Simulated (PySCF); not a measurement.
# SiH (SMILES [SiH]): UM06-2X/def2-TZVPPD

Aim: the vertical doublet–quartet gap of SiH at UM06-2X/def2-TZVPPD, from 2 runs. 

The results are computed with PySCF 2.14.0.

11 further runs of the same task are left out: 1 that didn't finish, 10 set aside as unsound or not needed. Runs told in other sessions of the task aren't counted.

**What is known from experiment.**

Silylidyne, SiH: measured properties of the free radical

All values refer to the gas-phase diatomic molecule and, apart from the plasma measurement, describe its ground state. All are taken from reference works.

Electronic spectroscopy gives the rotational constant of the X ²Π state, B_e = 7.500 cm⁻¹ [5]. For ²⁸SiH this constant corresponds to the compiled bond lengths, which are 1.520 Å [2] and 1.521 Å [3].

For the vibration, molecular spectroscopy gives a harmonic wavenumber ω_e of 2045 cm⁻¹ for ²⁸SiH [4], while another compilation has 2041.8 cm⁻¹ [2]. Both are harmonic constants, so they compare directly with a calculated harmonic frequency and not with an anharmonic fundamental.

Laser-induced fluorescence detects the radical in silane or disilane plasmas, where it is excited from X ²Π to A ²Δ at 413 nm [6]. This corresponds to a photon energy of about 3.0 eV.

The compiled dissociation energy D₀ is 3.06 eV [4]. It is counted from the lowest vibrational level, so a well depth calculated without zero-point energy should be larger by roughly 0.13 eV, which far exceeds the last digit quoted.

Compiled thermochemical data give an enthalpy of formation from the elements of 376.6 ± 8.4 kJ/mol at 298 K [1]. That uncertainty, nearly 0.1 eV, limits how closely the value can test a calculated energy.

Sources

[1] a printed reference work, on enthalpies of formation of free radicals
[2] a printed reference work, on ab initio calculations of small molecule properties
[3] a printed reference work, on bond force constants and lengths of diatomic molecules
[4] a printed reference work, on spectroscopic constants of diatomic molecules
[5] a printed reference work, on spectroscopic constants of diatomic molecules
[6] a printed reference work, on laser-induced fluorescence detection of plasma species

The runs below aren't set against these values.

## (1) The structure to begin with

SiH has 2 atoms, charge 0, and is taken as a doublet. As SMILES, `[SiH]`. The shape is that of a GFN2-xTB optimisation.

Bond lengths: Si1–H2 1.517 Å.

## (2) The energy at UM06-2X/def2-TZVPPD

calc.py

```python
# HSi
from pyscf import gto, dft

molecule = gto.M(
    atom='Si 0.000000 0.000000 0.000000; H 0.000000 0.000000 1.516560',
    verbose=3,
    basis='def2-tzvppd',
    spin=1,
    max_memory=1860,
)

myscf = dft.UKS(molecule, xc='m06-2x')
myscf.conv_tol = 1e-10
myscf.grids.level = 5
myscf.kernel()
if not myscf.converged:
    myscf = myscf.newton().run(myscf.mo_coeff, myscf.mo_occ)

energy = myscf.e_tot
print('E = %.10f Eh' % energy)
```

The run is started by

```sh
$ OMP_NUM_THREADS=1 python calc.py
```

What it wrote:

```text
WARN: HOMO -0.113210634922338 >= LUMO -0.113210634922341

converged SCF energy = -289.966327130828  <S^2> = 0.75391858  2S+1 = 2.0039147
E = -289.9663271308 Eh
```

Wall time 9.3 s (1 thread of Arm Neoverse V2, shared host); peak memory 0.35 GiB.

## (3) The quartet

input.py

```python
from pyscf import gto, dft

molecule = gto.M(
    atom=[
    ('Si', (0.000000, 0.000000, 0.000000)),
    ('H', (0.000000, 0.000000, 1.516560)),
],
    spin=3,
    max_memory=1860,
    verbose=3,
    basis='def2-tzvppd',
)

myscf = dft.UKS(molecule)
myscf.xc = 'm06-2x'
myscf.grids.level = 5
myscf.conv_tol = 1e-10
myscf.kernel()
if not myscf.converged:
    myscf = myscf.newton().run(myscf.mo_coeff, myscf.mo_occ)

e_final = myscf.e_tot
print('Final energy', e_final)
```

The run is started by

```sh
$ OMP_NUM_THREADS=1 python input.py
```

What it wrote:

```text
WARN: HOMO -0.113210634922328 >= LUMO -0.265123552447022

converged SCF energy = -289.903135232743  <S^2> = 3.7519696  2S+1 = 4.0009847
Final energy -289.90313523274335
```

Run time: 11 s. Hardware: 1 thread of Arm Neoverse V2, shared host; peak memory 0.35 GiB.

## (4) Results

Level: UM06-2X/def2-TZVPPD.

```
                                        quantity          value
                           doublet: total energy  -289.96633 Eh
                          doublet: dipole moment         0.12 D
     doublet: HOMO energy (highest over α and β)       -6.13 eV
      doublet: LUMO energy (lowest over α and β)       -2.30 eV
                                   doublet: ⟨S²⟩          0.754
                           quartet: total energy  -289.90314 Eh
                          quartet: dipole moment         0.11 D
     quartet: HOMO energy (highest over α and β)       -6.63 eV
      quartet: LUMO energy (lowest over α and β)       -4.87 eV
                                   quartet: ⟨S²⟩          3.752
vertical energy of the quartet above the doublet       1.720 eV
```

**Reading.** At this shape the quartet lies 1.72 eV (40 kcal/mol) above the doublet.
